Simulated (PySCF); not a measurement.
# GeF2 (SMILES [F][Ge][F]) at 6 levels

We compute a comparison of 6 runs (B3LYP/6-31G*, B3LYP/def2-TZVPP, BHLYP/def2-TZVPP, BLYP/def2-TZVPP, revPBE/def2-TZVPP, CCSD(T)/def2-TZVPP) of GeF2. Input form: a Python script.

The results are computed with PySCF 2.14.0.

3 further runs of the same task are left out: 3 set aside as unsound or not needed.

**What is known from experiment.**

Gas-phase and matrix data for the germanium difluoride molecule, GeF₂

All values here are compiled in reference works and describe the single GeF₂ molecule, not the solid difluoride. The structure is the best established part. Microwave spectroscopy of the gas gives an equilibrium Ge–F bond length of 1.7321 Å [3] and an equilibrium F–Ge–F angle of 97.17° [3] or 97.15° [4]. Being equilibrium parameters, they can be set directly beside a computed energy minimum. The electric dipole moment of the gas-phase molecule is 2.61 D [2].

The electronic origin T₀₀ of the lowest-lying ³B₁ state, measured from the ¹A₁ ground state by electronic spectroscopy of the gas, is 30582.7 cm⁻¹ [5]. It connects the vibrational ground levels of the two states and is neither a vertical excitation energy nor a difference between potential minima.

For the molecule held in a matrix, two sets of stretching wavenumbers are compiled. One places the symmetric stretch ν₁ at 692 cm⁻¹ and the antisymmetric stretch ν₃ at 663 cm⁻¹ [6]; the other has 685 and 655 cm⁻¹ [7]. The sets differ by 7 to 8 cm⁻¹, but in both the symmetric stretch is the higher of the two. The bend ν₂ is given as 263 cm⁻¹ [7], a value that may come from gas-phase work rather than from a matrix. Anharmonicity lowers the observed stretching fundamentals by roughly 1% relative to computed harmonic wavenumbers.

The enthalpy of formation of the gas from the elements at 298 K is −574 ± 20 kJ/mol [1]. An uncertainty of that size, about 0.2 eV per molecule, allows only a coarse check on computed energies.

Sources

[1] a printed reference work, on enthalpies of formation of free radicals
[2] a printed reference work, on electric dipole moments of small molecules
[3] a printed reference work, on gas-phase molecular structures, bond lengths and angles
[4] a printed reference work, on gas-phase structures of small inorganic molecules
[5] a printed reference work, on spectroscopy of triatomic heavy carbene analogs
[6] a printed reference work, on vibrational frequencies of triatomic metal halide molecules
[7] a printed reference work, on vibrational frequencies of triatomic metal halides

This is context; the session makes no direct comparison.

### 1 The molecule

The species is GeF2 (3 atoms), meant as a singlet with charge 0. SMILES: `[F][Ge][F]`. Geometry: relaxed at PBE0-D4/def2-TZVP.

Bond lengths: F1–Ge2 1.745 Å, Ge2–F3 1.745 Å. Angles: F1–Ge2–F3 97.2°.

### 2 The energy at B3LYP/6-31G(d) (spherical functions) (run 1)

Input file calc.py:

```python
from pyscf import gto, dft

mol = gto.M(
    atom=[
    ('F', (-0.675900, -1.101800, -0.497500)),
    ('Ge', (0.637500, -0.295200, 0.320200)),
    ('F', (0.027600, 1.332100, 0.164100)),
],
    basis='6-31g*',
    max_memory=1860,
    spin=0,
    verbose=3,
)

mf = dft.RKS(mol)
mf.xc = 'b3lyp'
mf.conv_tol = 1e-10
mf.grids.level = 5
mf.kernel()
if not mf.converged:
    mf = mf.newton().run(mf.mo_coeff, mf.mo_occ)

e_tot = mf.e_tot
print('E = %.10f Eh' % e_tot)
```

Command:

```console
OMP_NUM_THREADS=1 python calc.py
```

The log of the run:

```text
converged SCF energy = -2276.51462391223
E = -2276.5146239122 Eh
```

Run time: 6.9 s. Hardware: 1 thread of Arm Neoverse V1, shared host; peak memory 0.32 GiB.

### 3 The energy at B3LYP/def2-TZVPP (run 2)

Input file run.py:

```python
# [F][Ge][F]
from pyscf import gto, dft

mol = gto.M(
    atom='''
F     -0.675900    -1.101800    -0.497500
Ge     0.637500    -0.295200     0.320200
F      0.027600     1.332100     0.164100
''',
    spin=0,
    max_memory=1860,
    basis='def2-tzvpp',
    verbose=4,
)

mf = dft.RKS(mol, xc='b3lyp')
mf.grids.level = 5
mf.conv_tol = 1e-10
mf.kernel()
if not mf.converged:
    mf = mf.newton().run(mf.mo_coeff, mf.mo_occ)

e_final = mf.e_tot
print('Final energy', e_final)
```

Command:

```console
OMP_NUM_THREADS=1 python run.py
```

The log of the run:

```text
PySCF version 2.14.0

[INPUT] num. atoms = 3
[INPUT] num. electrons = 50
[INPUT] charge = 0
[INPUT] spin (= nelec alpha-beta = 2S) = 0
[INPUT] symmetry False subgroup None
[INPUT] Mole.unit = angstrom
[INPUT] Symbol           X                Y                Z      unit          X                Y                Z       unit  Magmom
[INPUT]  1 F     -0.675900000000  -1.101800000000  -0.497500000000 AA   -1.277265887594  -2.082100244046  -0.940138746971 Bohr   0.0
[INPUT]  2 Ge     0.637500000000  -0.295200000000   0.320200000000 AA    1.204700404410  -0.557847151972   0.605090305086 Bohr   0.0
[INPUT]  3 F      0.027600000000   1.332100000000   0.164100000000 AA    0.052156441038   2.517304170533   0.310104057041 Bohr   0.0

[... 62 lines left out ...]
converged SCF energy = -2276.91103317459
Final energy -2276.9110331745887
```

It took 15 s on 1 thread of Arm Neoverse V1, shared host; peak memory 0.57 GiB.

### 4 A single-point energy at BHLYP/def2-TZVPP (run 3)

Input file input.py:

```python
from pyscf import gto, dft

mol = gto.M(
    atom='''
F       -0.675900      -1.101800      -0.497500
Ge       0.637500      -0.295200       0.320200
F        0.027600       1.332100       0.164100
''',
    charge=0,
    max_memory=1860,
    basis='def2-tzvpp',
    verbose=3,
)

mf = dft.RKS(mol)
mf.xc = 'bhandhlyp'
mf.grids.level = 5
mf.conv_tol = 1e-10
mf.kernel()
if not mf.converged:
    mf = mf.newton().run(mf.mo_coeff, mf.mo_occ)

energy = mf.e_tot
print('Final energy', energy)
```

Command:

```console
OMP_NUM_THREADS=1 python input.py
```

The log of the run:

```text
converged SCF energy = -2276.77023798556
Final energy -2276.770237985558
```

Wall time 14 s (1 thread of Arm Neoverse V1, shared host); peak memory 0.57 GiB.

Runs 4 to 5 aren't shown in full; the table further down has their settings and results.

### 5 A single-point energy at CCSD(T)/def2-TZVPP (run 6)

Input file job.py:

```python
# [F][Ge][F]
from pyscf import gto, cc

system = gto.Mole()
system.atom = 'F -0.675900 -1.101800 -0.497500; Ge 0.637500 -0.295200 0.320200; F 0.027600 1.332100 0.164100'
system.verbose = 3
system.max_memory = 1860
system.basis = 'def2-tzvpp'
system.charge = 0
system.build()

myscf = system.RHF()
myscf.conv_tol = 1e-10
myscf.kernel()
if not myscf.converged:
    myscf = myscf.newton().run(myscf.mo_coeff, myscf.mo_occ)

mycc = cc.CCSD(myscf, frozen=11)
mycc.kernel()
e_t = mycc.ccsd_t()
etot = mycc.e_tot + e_t
print('E = %.10f Eh' % etot)
```

Command:

```console
OMP_NUM_THREADS=1 python job.py
```

The log of the run:

```text
converged SCF energy = -2274.41538073617
E(CCSD) = -2275.14038894178  E_corr = -0.7250082056084908
CCSD(T) correction = -0.0240212238016672
E = -2275.1644101656 Eh
```

Run time: 1.8 min. Hardware: 1 thread of Arm Neoverse V1, shared host; peak memory 0.82 GiB.

### 6 Overview of the runs

| run | level | integration grid | frozen core orbitals | energy (Eh) | dipole moment (D) of the reference | HOMO energy (eV) | LUMO energy (eV) | wall time |
| --- | --- | --- | --- | --- | --- | --- | --- | --- |
| 1 | B3LYP/6-31G* (spherical functions) | 5 | – | -2276.514624 | 2.16 | -8.51 | -2.60 | 6.9 s |
| 2 | B3LYP/def2-TZVPP | 5 | – | -2276.911033 | 2.55 | -8.79 | -2.84 | 15 s |
| 3 | BHLYP/def2-TZVPP | 5 | – | -2276.770238 | 2.70 | -10.15 | -1.79 | 14 s |
| 4 | BLYP/def2-TZVPP | 5 | – | -2276.921655 | 2.39 | -7.57 | -3.29 | 14 s |
| 5 | revPBE/def2-TZVPP | 5 | – | -2276.635854 | 2.25 | -7.55 | -3.24 | 14 s |
| 6 | CCSD(T)/def2-TZVPP | – | 11 | -2275.164410 | 2.70 | -11.75 | 0.44 | 1.8 min |

### 7 What came out

| quantity | value |
| --- | --- |
| run 6: total energy | -2275.16441 Eh |
| run 6: dipole moment (Hartree–Fock density) | 2.70 D |
| run 6: HOMO energy (Hartree–Fock orbitals) | -11.75 eV |
| run 6: LUMO energy (Hartree–Fock orbitals) | 0.44 eV |
| run 6: HOMO–LUMO gap (Hartree–Fock orbitals) | 12.20 eV |
| run 6: correlation energy (11 core orbitals frozen) | -749.0 mEh |
| run 6: (T) correction | -24.02 mEh |
| run 6: T1 diagnostic | 0.015 |

In words: Over runs 1, 2, 3, 4, 5 the dipole moment (its size) runs from 2.16 D (B3LYP/6-31G*) to 2.70 D (BHLYP/def2-TZVPP). The two ends differ in method and basis. Over runs 1, 2, 3, 4, 5 the HOMO–LUMO gap runs from 4.29 eV (BLYP/def2-TZVPP) to 8.36 eV (BHLYP/def2-TZVPP). Totals of different functionals can't be ranked against each other. All runs together took 2.9 min, the longest 1.8 min.
